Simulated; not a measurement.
# 2 structures of YTe: ranking of polymorphs by energy from a Python script

Program: an electronic-structure code through its Python package. Level of theory: DFT LDA, plane waves, PAW. These are calculated values, not measurements.

### Step 1. The system

YTe Fm-3m: The structure is cubic, space group Fm-3m (No. 225). The conventional cell has a = 6.080 Å, b = 6.080 Å, c = 6.080 Å, α = 90.00°, β = 90.00°, γ = 90.00°. Y (site symmetry m-3m) has 6 Te at 3.04 Å as nearest neighbours. Te (site symmetry m-3m) is surrounded by 6 Y at 3.04 Å.

YTe P-6m2: The structure is hexagonal, space group P-6m2 (No. 187). The conventional cell has a = 4.109 Å, b = 4.109 Å, c = 4.062 Å, α = 90.00°, β = 90.00°, γ = 120.00°. Around Y (site symmetry -6m2) lie 6 Te at 3.12 Å. Te (site symmetry -6m2) has 6 Y at 3.12 Å as nearest neighbours.

The script holds or builds the structure itself.

### Step 2. The code

polymorphs.py reads:

```python
# -*- coding: utf-8 -*-
'''Relative energies of YTe phases, after relaxing cells and atoms.'''

from dataclasses import dataclass
import warnings

import dft as az
import numpy as np
import spglib


@dataclass(frozen=True)
class Options:
    xc: str = 'lda'
    ecut: int = 460
    k_spacing: float = 0.33
    filling: str = 'fermi_dirac'
    smearing_width: float = 0.05


cfg = Options()


def compute(name, crystal):
    calc = (
        crystal.calculation()
        .functional(cfg.xc)
        .basis(cfg.ecut)
        .kpoints(spacing=cfg.k_spacing)
        .occupations(cfg.filling, width=cfg.smearing_width)  # smearing steadies the SCF of a metal
        .stress()  # GPa
        .band_table()
    )
    calc = calc.relax(force_tolerance=0.03, max_steps=40, cell=True)
    return calc.run(threads=1, backend='cpu')


def pressure_gpa(outcome):
    return float(np.trace(outcome.report['stress_gpa']) / 3)


def volume_per_atom(outcome):
    return abs(np.linalg.det(outcome.lattice.cell_ang)) / len(outcome.lattice.sites)


def space_group(outcome):
    sites = outcome.report['lattice']['sites']
    kinds = sorted({site['symbol'] for site in sites})
    cell = (outcome.lattice.cell_ang, [site['position_frac'] for site in sites], [kinds.index(site['symbol']) for site in sites])
    return spglib.get_spacegroup(cell, symprec=0.01)

warnings.simplefilter('ignore')

phases = {}
fm_3m = (
    az.Lattice.fcc(6.08)
    .space_group(225)
    .atom('Y', (0.5, 0.0, 0.0))
    .atom('Te', (0.0, 0.0, 0.0))
    .primitive()
)
phases['Fm-3m'] = fm_3m
p_6m2 = (
    az.Lattice.from_parameters(4.109094, 4.109094, 4.061666, alpha=90, beta=90, gamma=120)
    .space_group(187)
    .atom('Y', (0.0, 0.0, 0.0))
    .atom('Te', (1 / 3, 2 / 3, 0.5))
)
phases['P-6m2'] = p_6m2

done = {}
for name, crystal in phases.items():
    try:
        done[name] = compute(name, crystal)
    except az.NonConvergedError as error:
        print(name, 'did not converge:', str(error)[:120])

energy = {name: o.report['energy_sigma0_ev'] / len(o.lattice.sites) for name, o in done.items()}
lowest = min(energy.values())
rows = [(name, len(o.lattice.sites), 1000 * (energy[name] - lowest), pressure_gpa(o), volume_per_atom(o), space_group(o)) for name, o in done.items()]
rows.sort(key=lambda row: row[2])
print('| phase | atoms | dE (meV/atom) | P (GPa) | V (A^3/atom) | space group |')
print('| --- | --- | --- | --- | --- | --- |')
for row in rows:
    print(f'| {row[0]} | {row[1]:d} | {row[2]:.1f} | {row[3]:.2f} | {row[4]:.3f} | {row[5]} |')
```

### Step 3. What the engine is handed

The engine receives this input (first run):

```yaml
crystal:
  lattice:
    bravais: fcc
    a: 6.08
  space_group: 225
  atoms:
    - { symbol: "Y", position: [0.5, 0.0, 0.0] }
    - { symbol: Te, position: [0.0, 0.0, 0.0] }
  reduce_to_primitive: true
basis:
  ecutwfc: 460.0
kpoints:
  mp_grid:
    kspacing: 0.33
hamiltonian:
  xc: lda
scf:
  occupations:
    method: fermi_dirac
    width: 0.05
relax:
  f_tol: 0.03
  max_steps: 40
  cell: {}
output:
  stress: true
  eigenvalues: true
```

### Step 4. Running it

Run with:

```sh
$ python polymorphs.py
```

Q: Estimate wall time and peak memory on 1 thread of Arm Neoverse V1, shared host.

About 30 s, with a peak of 0.42 GiB.
